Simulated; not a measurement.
# SiH2 (SMILES [SiH2]): wB97X/aug-cc-pVTZ

What is the vertical ionisation energy of SiH2 at wB97X/aug-cc-pVTZ? 

The results are computed with an electronic-structure code.

32 further runs of the same task are left out: 32 set aside as unsound or not needed.

**Experimental background.**

Silylene is a bent molecule with a singlet ground state, in which silicon keeps a lone pair of largely s character and binds the two hydrogens mainly through its p orbitals, so that the H–Si–H angle lies close to a right angle. Reference works give this angle as 92.5° [1] and, for the effective r₀ structure, 92.1° [4]; the Si–H bond length is given as 0.1516 nm [1].

The compiled rotational constants of the ground vibrational level are A₀ = 8.096 cm⁻¹, B₀ = 7.021 cm⁻¹ and C₀ = 3.700 cm⁻¹ [4]. Zero-point motion lowers them slightly, by roughly 2% or less, from the constants of the static equilibrium geometry.

The lone pair also governs the lowest singlet excitation, Ã ¹B₁ ← X̃¹A₁, which promotes one of its electrons into the empty out-of-plane p orbital. Laser-induced fluorescence in silane or disilane plasmas uses excitation at 580 nm [5]. This wavelength pumps a single vibronic band, and is neither an absorption maximum nor a vertical excitation energy.

For the energy of forming the molecule from the elements, a reference work gives an enthalpy of 273 ± 2 kJ/mol for the singlet at 298 K [3]. Older compiled values are lower: kinetic work is quoted at 243, 248, 254 ± 5 and 256 ± 5 kJ/mol [1], and another compilation gives 245.2 ± 15 kJ/mol at 298 K [2]. Later work supports a value near 273 kJ/mol, which is therefore the one to set beside a calculation. The comparison requires the singlet state, since the triplet lies well above it. As compiled figures, these values suit a general check of structure and energetics better than a fine test of method.

Sources

[1] a printed reference work, on structures and heats of formation of silylenes
[2] a printed reference work, on heats of formation of free radicals
[3] a printed reference work, on enthalpies of formation of free radicals
[4] a printed reference work, on rotational constants and geometry of small molecules
[5] a printed reference work, on laser-induced fluorescence detection of plasma species

This is context; the session makes no direct comparison.

**1. Starting point**

SiH2 has 3 atoms, charge 0, and is taken as a singlet. As SMILES, `[SiH2]`. The shape is that of a PBE0-D4/def2-TZVP optimisation.

Bond lengths: Si1–H2 1.525 Å, Si1–H3 1.525 Å. Angles: H2–Si1–H3 91.2°.

**2. A single-point energy at wB97X/aug-cc-pVTZ**

File run.yaml:

```yaml
crystal:
  periodic: [false, false, false]
  atoms:
    - symbol: Si
      position_ang: [-0.491200, 0.468600, -0.213600]
    - symbol: H
      position_ang: [0.840300, 0.578600, 0.522500]
    - symbol: H
      position_ang: [-0.349100, -1.047200, -0.308900]
basis:
  gaussian: {orbitals: aug-cc-pVTZ}
hamiltonian: {xc: {name: wB97X}}
accuracy: high
output: {orbitals: {seedname: orbitals}}
```

Started as:

```console
$ dft run run.yaml --threads 1 --pin off --max-ram 3480MiB --events-out events.jsonl --progress --plain --runs-dir runs
```

Output:

```text
Warning: RAYON_NUM_THREADS=1 ignored (pool sized by the plan → 1); use --threads N
Functional definition: wB97X
  name "wB97X"
  parameter omega = 0.3/bohr
  parameter cx = 0.157706
  parameter cx1 = 0.726479
  parameter cx2 = 1.04760
  parameter cx3 = -5.70635
  parameter cx4 = 13.2794
  parameter css1 = -4.33879
  parameter css2 = 18.2308
  parameter css3 = -31.7430
  parameter css4 = 17.2901
  parameter cos1 = 2.37031
  parameter cos2 = -11.3995
  parameter cos3 = 6.58405
  parameter cos4 = -3.78132
  exchange = spin_sum(e_x_unif_sr(omega)*poly(b97_u_x, 1 - cx, cx1, cx2, cx3, cx4)) + cx*exact_x_sr(omega)
      + exact_x_lr(omega)
  correlation = spin_sum(e_c_pw_same_spin*poly(b97_u_same, 1, css1, css2, css3, css4))
      + integral(e_c_pw_opposite_spin*poly(b97_u_opposite, 1, cos1, cos2, cos3, cos4))
1418 factors; integrals over basis functions are off by at most 3.9e-9 eV
377 factors; integrals over basis functions are off by at most 1.7e-9 eV
mean field evaluation 1: about -7907.6304 eV, gradient 7.3e0 eV
mean field evaluation 2: about -7907.8621 eV, gradient 1.7e0 eV
mean field evaluation 4: about -7907.8796 eV, gradient 6.3e-1 eV
mean field evaluation 8: about -7907.8849 eV, gradient 4.5e-2 eV
mean field evaluation 16: about -7907.8849 eV, gradient 9.6e-7 eV
mean field -7907.88493652 eV, -290.6094112602 hartree, gradient 2.2e-8 eV, S^2 0.000000; 0 other end points of the search recorded, 0 dependent functions left out
reference -7907.88493177 eV, -290.6094110856 hartree; 8, 8 occupied and 88, 88 virtual orbitals, 1418 factors
Total energy: -7907.88493177 eV, -290.6094110856 hartree
```

Run time: 11 s. Hardware: 1 thread of Arm Neoverse V1, shared host; peak memory 0.29 GiB.

**3. The doublet cation, same level**

File molecule.yaml:

```yaml
crystal:
  periodic: [false, false, false]
  atoms:
    - {symbol: Si, position_ang: [-0.491200, 0.468600, -0.213600]}
    - {symbol: H, position_ang: [0.840300, 0.578600, 0.522500]}
    - {symbol: H, position_ang: [-0.349100, -1.047200, -0.308900]}
basis:
  gaussian: {orbitals: aug-cc-pVTZ}
output: {orbitals: {seedname: orbitals}}
magnetization: {spin_polarized: true, initial_magnetization: 1}
total_charge: 1
hamiltonian: {xc: {name: wB97X}}
accuracy: high
```

Started as:

```console
$ dft run molecule.yaml --threads 1 --pin off --max-ram 3480MiB --events-out events.jsonl --progress --plain --runs-dir runs
```

Output, shortened:

```text
Warning: RAYON_NUM_THREADS=1 ignored (pool sized by the plan → 1); use --threads N
Functional definition: wB97X
  name "wB97X"
[...]
      + exact_x_lr(omega)
[...]
      + integral(e_c_pw_opposite_spin*poly(b97_u_opposite, 1, cos1, cos2, cos3, cos4))
1418 factors; integrals over basis functions are off by at most 3.9e-9 eV
377 factors; integrals over basis functions are off by at most 1.7e-9 eV
[...]
mean field -7898.44474177 eV, -290.2624905018 hartree, gradient 5.6e-8 eV, S^2 0.753025; 0 other end points of the search recorded, 0 dependent functions left out
reference -7898.44473874 eV, -290.2624903907 hartree; 8, 7 occupied and 88, 89 virtual orbitals, 1418 factors
Total energy: -7898.44473874 eV, -290.2624903907 hartree
```

It took 23 s on 1 thread of Arm Neoverse V1, shared host; peak memory 0.44 GiB.

**4. Summary of results**

At wB97X/aug-cc-pVTZ:

| quantity | value |
| --- | --- |
| singlet SiH2: total energy | -290.60941 Eh |
| singlet SiH2: HOMO energy | -9.16 eV |
| singlet SiH2: LUMO energy | -0.99 eV |
| singlet SiH2: HOMO–LUMO gap | 8.17 eV |
| doublet cation: total energy | -290.26249 Eh |
| doublet cation: HOMO energy (highest over α and β) | -18.14 eV |
| doublet cation: LUMO energy (lowest over α and β) | -10.13 eV |
| doublet cation: ⟨S²⟩ | 0.753 |
| vertical ionisation energy (to the doublet cation) | 9.440 eV |

Removing an electron at fixed nuclei costs 9.44 eV (218 kcal/mol). −ε(HOMO) before ionisation, 9.16 eV, is 0.28 eV below this ionisation energy.
